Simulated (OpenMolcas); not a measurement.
**One shape, several levels: AsH3 (arsine)**

Aim: a comparison of 6 runs (B3LYP/cc-pVTZ, PBE/cc-pVTZ, PBE0/cc-pVTZ, TPSS/cc-pVTZ, r2SCAN/cc-pVTZ, revPBE/cc-pVTZ) of AsH3 (arsine). 

The results are computed with OpenMolcas 26.06.

1 further run of the same task is left out (set aside as unsound or not needed).

**Experimental background.**

The values below, all compiled in reference works, refer to gaseous AsH₃ unless AsD₃ is named. The equilibrium As–H distance from microwave and infrared spectroscopy is 1.511 Å, with an equilibrium H–As–H angle of 92.1° [7]; this geometry is the direct counterpart of an optimised structure. Other compiled distances are 152 pm [6] and 1.5192 ± 0.002 Å, the latter being the lower end of a reported range [5]. Other values for the angle are 91.8° [8] and 91.6° [9]. A rotational constant of 3.723 cm⁻¹ is also listed [15], but it is an old value and lies below the usual B₀, near 3.75 cm⁻¹. The dipole moment is given as 0.22 D [13], which agrees with the usual value, and as 0.20 D [14], which is slightly low. The ⁷⁵As quadrupole coupling constant e²Qq is −160.1 ± 0.4 MHz in AsH₃ and −165.9 ± 0.4 MHz in AsD₃ [13]. Both are old values, and later work on AsH₃ gives a magnitude larger by roughly 2 to 3 MHz, well outside the quoted uncertainty.

The fundamentals of AsH₃ are listed as ν₁ = 2116, ν₂ = 905, ν₃ = 2123 and ν₄ = 1003 cm⁻¹ [13]. A second set, from infrared and Raman spectra of the gas, has ν₁ = 2122, ν₂ = 906 and ν₄ = 1005 cm⁻¹ [12]. For ν₁ the lower value is the closer to modern work, while both values of ν₄ are a few cm⁻¹ too high. For AsD₃ the fundamentals are ν₁ = 1523, ν₂ = 660, ν₃ = 1529 and ν₄ = 714 cm⁻¹ [13]. Anharmonicity matters most for the stretches: harmonic frequencies should lie above the observed ones by roughly 90 cm⁻¹ in AsH₃ and by about half as much in AsD₃. Ultraviolet photoelectron spectroscopy gives two sets of energies for ionisation from the 2a₁ orbital, which leaves the ion in its ²A₁ state. The adiabatic values are 9.89 ± 0.01 and 10.06 ± 0.03 eV, and the vertical ones 10.51 ± 0.01 and 10.58 ± 0.02 eV [11]. The adiabatic pair thus differs by 0.17 eV, far more than the stated uncertainties. For the ²E ion state the adiabatic and vertical energies are 11.9 ± 0.1 and 12.9 ± 0.1 eV [11]. The ultraviolet absorption of the neutral molecule has a maximum at 183 nm [10]. The enthalpy of formation from the elements at 298 K is 15.88 kcal/mol [1], also given as 15.9 kcal/mol [2]; at 0 K it is 17.70 kcal/mol [3]. The standard molar entropy at 298.15 K is 222.78 J/(mol K) [4]. The dissociation energy of the H₂As–H bond is listed as 319.2 kJ/mol [10], which is best read as a bond enthalpy near room temperature. A static well depth would be higher by roughly 20 kJ/mol, mainly because zero-point energy is lost when the bond breaks.

Sources

[1] a printed reference work, on standard thermochemical properties of inorganic compounds
[2] a printed reference work, on standard thermodynamic properties of elements and inorganic compounds
[3] a printed reference work, on standard thermochemical data for arsenic and barium compounds
[4] a printed reference work, on thermodynamic functions of common elements and compounds
[5] a printed reference work, on bonding and structure of organoarsenic and organoantimony compounds
[6] a printed reference work, on bonding and hybridisation in main-group hydrides
[7] a printed reference work, on gas-phase structures of small inorganic molecules
[8] a printed reference work, on bond lengths and angles of gas-phase molecules
[9] a printed reference work, on XH stretching frequencies of simple hydrides
[10] a printed reference work, on structure and properties of AH3 type molecules
[11] a printed reference work, on ultraviolet photoelectron ionization energies of small molecules
[12] a printed reference work, on spectroscopy and analysis of organoarsenic and related compounds
[13] a printed reference work, on properties of arsenic, antimony and bismuth trihydrides
[14] a printed reference work, on dipole moments and liquid properties of inorganic substances
[15] a printed reference work, on rotational constants and geometries of four-atomic molecules

This is context; the session makes no direct comparison.

## (1) The structure to begin with

AsH3: 4 atoms, total charge 0, spin state singlet. SMILES: `[AsH3]`. Geometry: relaxed at PBE0-D4/def2-TZVP.

Bond lengths: As1–H2 1.522 Å, As1–H3 1.522 Å, As1–H4 1.522 Å. Angles: H2–As1–H3 92.0°, H2–As1–H4 92.0°, H3–As1–H4 92.0°.

## (2) Energy and forces at B3LYP/cc-pVTZ (run 1)

The input, calc.input:

```
>>> EXPORT MOLCAS_PRINT=2

&GATEWAY
  BasLib=$CurrDir
  BasisSet
  As.cc-pVTZ....
  As1 -0.215800 0.487600 -0.346000 angstrom
  End of Basis
  BasisSet
  H.cc-pVTZ....
  H2 0.349900 0.630300 1.059400 angstrom
  H3 -1.068000 -0.705500 0.061100 angstrom
  H4 0.933900 -0.412500 -0.774500 angstrom
  End of Basis

&SEWARD
  GridInput
  Grid=UltraFine
  End of Grid

&SCF
  KSDFT=B3LYP
  Thresholds=1e-10 1e-07 1e-07 1e-05
  PrOrbitals=1 2

&ALASKA
```

The basis set cc-pVTZ is read from a file made from the Basis Set Exchange's data (not shown).

On the command line:

```console
$ export MOLCAS_MEM=1860
$ pymolcas calc.input > calc.log
```

Log:

```text
--- Start Module: gateway ---
[...]
--- Stop Module: gateway /rc=_RC_ALL_IS_WELL_ ---
[...]
      Basis functions           85
[...]
--- Start Module: scf ---
[...]
       Convergence after  13 Iterations
[...]
::    Total KS-DFT energy                           -2237.7528574204
[...]
      Total spin, S                                     0.0000000000
[...]
      Total electronic charge=   36.000000
      Total            charge=   -0.000000
[...]
      Dipole Moment (debye):
      Origin of the operator (angstrom)=   -0.2046    0.4624   -0.3281
                   X=  9.4145E-02               Y= -2.1284E-01               Z=  1.5102E-01           Total=  2.7744E-01
      Quadrupole Moment (debye*angstrom):
[...]
--- Stop Module: scf /rc=_RC_ALL_IS_WELL_ ---
[...]
--- Start Module: alaska ---
[...]
 *              Molecular gradients               *
 **************************************************
  Irreducible representation: a
 ------------------------------------------------------------------------------------------
                              X                       Y                       Z
 ------------------------------------------------------------------------------------------
  AS1               3.98143560709219E-04   -9.12867204752921E-04    6.43504778231829E-04
  H2               -3.59043324963171E-04   -3.17402248831367E-04   -9.43355775564925E-04
  H3                7.55908345806411E-04    7.34858868524313E-04   -1.66683925423960E-04
  H4               -7.95008581552459E-04    4.95410585027223E-04    4.66534922731521E-04
 ------------------------------------------------------------------------------------------
--- Stop Module: alaska /rc=_RC_ALL_IS_WELL_ ---
[...]
```

Run time: 23 s. Hardware: 1 thread of Arm Neoverse V1, shared host; peak memory 0.47 GiB.

## (3) Energy and forces at PBE/cc-pVTZ (run 2)

The input, run.input:

```
* AsH3 Kohn-Sham DFT

&GATEWAY
 BasLib
 $CurrDir
 Coord
 4
 angstrom
 As      -0.215800       0.487600      -0.346000
 H        0.349900       0.630300       1.059400
 H       -1.068000      -0.705500       0.061100
 H        0.933900      -0.412500      -0.774500
 Basis
 cc-pVTZ
 Group
 NoSym

&SEWARD
 GridInput
 Grid=UltraFine
 End of Grid

&SCF
 KSDFT
 PBE
 Thresholds
 1e-10 1e-07 1e-07 1e-05
 PrOrbitals
 1 1

&ALASKA
```

The basis set cc-pVTZ is read from a file made from the Basis Set Exchange's data (not shown).

On the command line:

```console
$ export MOLCAS_MEM=1860
$ pymolcas run.input > run.log
```

Log:

```text
--- Start Module: gateway ---
[...]
--- Stop Module: gateway /rc=_RC_ALL_IS_WELL_ ---
[...]
      Basis functions           85
[...]
--- Start Module: scf ---
[...]
       Convergence after  12 Iterations
[...]
::    Total KS-DFT energy                           -2237.3581272477
[...]
      Total spin, S                                     0.0000000000
[...]
      Total electronic charge=   36.000000
      Total            charge=   -0.000000
[...]
      Dipole Moment (debye):
      Origin of the operator (angstrom)=   -0.2046    0.4624   -0.3281
                   X=  1.1749E-01               Y= -2.6559E-01               Z=  1.8845E-01           Total=  3.4620E-01
      Quadrupole Moment (debye*angstrom):
[...]
--- Stop Module: scf /rc=_RC_ALL_IS_WELL_ ---
[...]
--- Start Module: alaska ---
[...]
 *              Molecular gradients               *
 **************************************************
  Irreducible representation: a
 ------------------------------------------------------------------------------------------
                              X                       Y                       Z
 ------------------------------------------------------------------------------------------
  AS1               2.98787617208918E-03   -6.76509630006628E-03    4.79614435162379E-03
  H2               -1.70138727777269E-03    2.68702487032035E-04   -3.95131674566507E-03
  H3                1.85403773833359E-03    3.62025511080599E-03   -1.45690687021216E-03
  H4               -3.14052663267272E-03    2.87613870221648E-03    6.12079264247889E-04
 ------------------------------------------------------------------------------------------
--- Stop Module: alaska /rc=_RC_ALL_IS_WELL_ ---
[...]
```

It took 21 s on 1 thread of Arm Neoverse V1, shared host; peak memory 0.47 GiB.

Runs 3 to 5 aren't shown in full; the table further down has their settings and results.

## (4) Energy and forces at revPBE/cc-pVTZ (run 6)

The input, job.inp:

```
* AsH3 Kohn-Sham DFT
&GATEWAY
BASLIB
$CurrDir
COORD
4
angstrom
As      -0.215800       0.487600      -0.346000
H        0.349900       0.630300       1.059400
H       -1.068000      -0.705500       0.061100
H        0.933900      -0.412500      -0.774500
BASIS
cc-pVTZ
GROUP
NoSym
&SEWARD
GRIDINPUT
Grid=UltraFine
End of Grid
&SCF
KSDFT
revPBE
THRESHOLDS
1e-10 1e-07 1e-07 1e-05
PRORBITALS
1
&ALASKA
```

The basis set cc-pVTZ is read from a file made from the Basis Set Exchange's data (not shown).

On the command line:

```console
$ export MOLCAS_MEM=1860
$ pymolcas job.inp > job.log
```

Log:

```text
--- Start Module: gateway ---
[...]
--- Stop Module: gateway /rc=_RC_ALL_IS_WELL_ ---
[...]
      Basis functions           85
[...]
--- Start Module: scf ---
[...]
       Convergence after  11 Iterations
[...]
::    Total KS-DFT energy                           -2237.5262596008
[...]
      Total spin, S                                     0.0000000000
[...]
      Total electronic charge=   36.000000
      Total            charge=   -0.000000
[...]
      Dipole Moment (debye):
      Origin of the operator (angstrom)=   -0.2046    0.4624   -0.3281
                   X=  1.1057E-01               Y= -2.4996E-01               Z=  1.7736E-01           Total=  3.2583E-01
      Quadrupole Moment (debye*angstrom):
[...]
--- Stop Module: scf /rc=_RC_ALL_IS_WELL_ ---
[...]
--- Start Module: alaska ---
[...]
 *              Molecular gradients               *
 **************************************************
  Irreducible representation: a
 ------------------------------------------------------------------------------------------
                              X                       Y                       Z
 ------------------------------------------------------------------------------------------
  AS1               3.32776437679927E-03   -7.53372323800594E-03    5.34180739552514E-03
  H2               -1.99798070109658E-03    1.21657384510865E-06   -4.75722176558246E-03
  H3                2.49390896722090E-03    4.23515699188126E-03   -1.60333148580794E-03
  H4               -3.82369264290627E-03    3.29734967224393E-03    1.01874585586215E-03
 ------------------------------------------------------------------------------------------
--- Stop Module: alaska /rc=_RC_ALL_IS_WELL_ ---
[...]
```

Wall time 20 s (1 thread of Arm Neoverse V1, shared host); peak memory 0.47 GiB.

## (5) The series

| run | level | energy (Eh) | dipole moment (D) | HOMO energy (eV) | LUMO energy (eV) | wall time |
| --- | --- | --- | --- | --- | --- | --- |
| 1 | B3LYP/cc-pVTZ | -2237.752857 | 0.28 | -7.66 | 0.30 | 23 s |
| 2 | PBE/cc-pVTZ | -2237.358127 | 0.35 | -6.72 | -0.28 | 21 s |
| 3 | PBE0/cc-pVTZ | -2237.426928 | 0.38 | -7.83 | 0.57 | 19 s |
| 4 | TPSS/cc-pVTZ | -2237.663048 | 0.33 | -6.86 | -0.16 | 28 s |
| 5 | r2SCAN/cc-pVTZ | -2237.691008 | 0.40 | -7.00 | 0.03 | 28 s |
| 6 | revPBE/cc-pVTZ | -2237.526260 | 0.33 | -6.69 | -0.23 | 20 s |

## (6) Summary of results

| quantity | value |
| --- | --- |
| run 6: total energy | -2237.52626 Eh |
| run 6: dipole moment | 0.33 D |
| run 6: HOMO energy | -6.69 eV |
| run 6: LUMO energy | -0.23 eV |
| run 6: HOMO–LUMO gap | 6.46 eV |
| run 6: largest force on an atom | 0.505 eV/Å |

The dipole moment (its size) runs from 0.28 D (B3LYP/cc-pVTZ) to 0.40 D (r2SCAN/cc-pVTZ). The HOMO–LUMO gap runs from 6.44 eV (PBE/cc-pVTZ) to 8.40 eV (PBE0/cc-pVTZ). Totals of different functionals can't be ranked against each other. All runs together took 2.3 min, the longest 28 s.
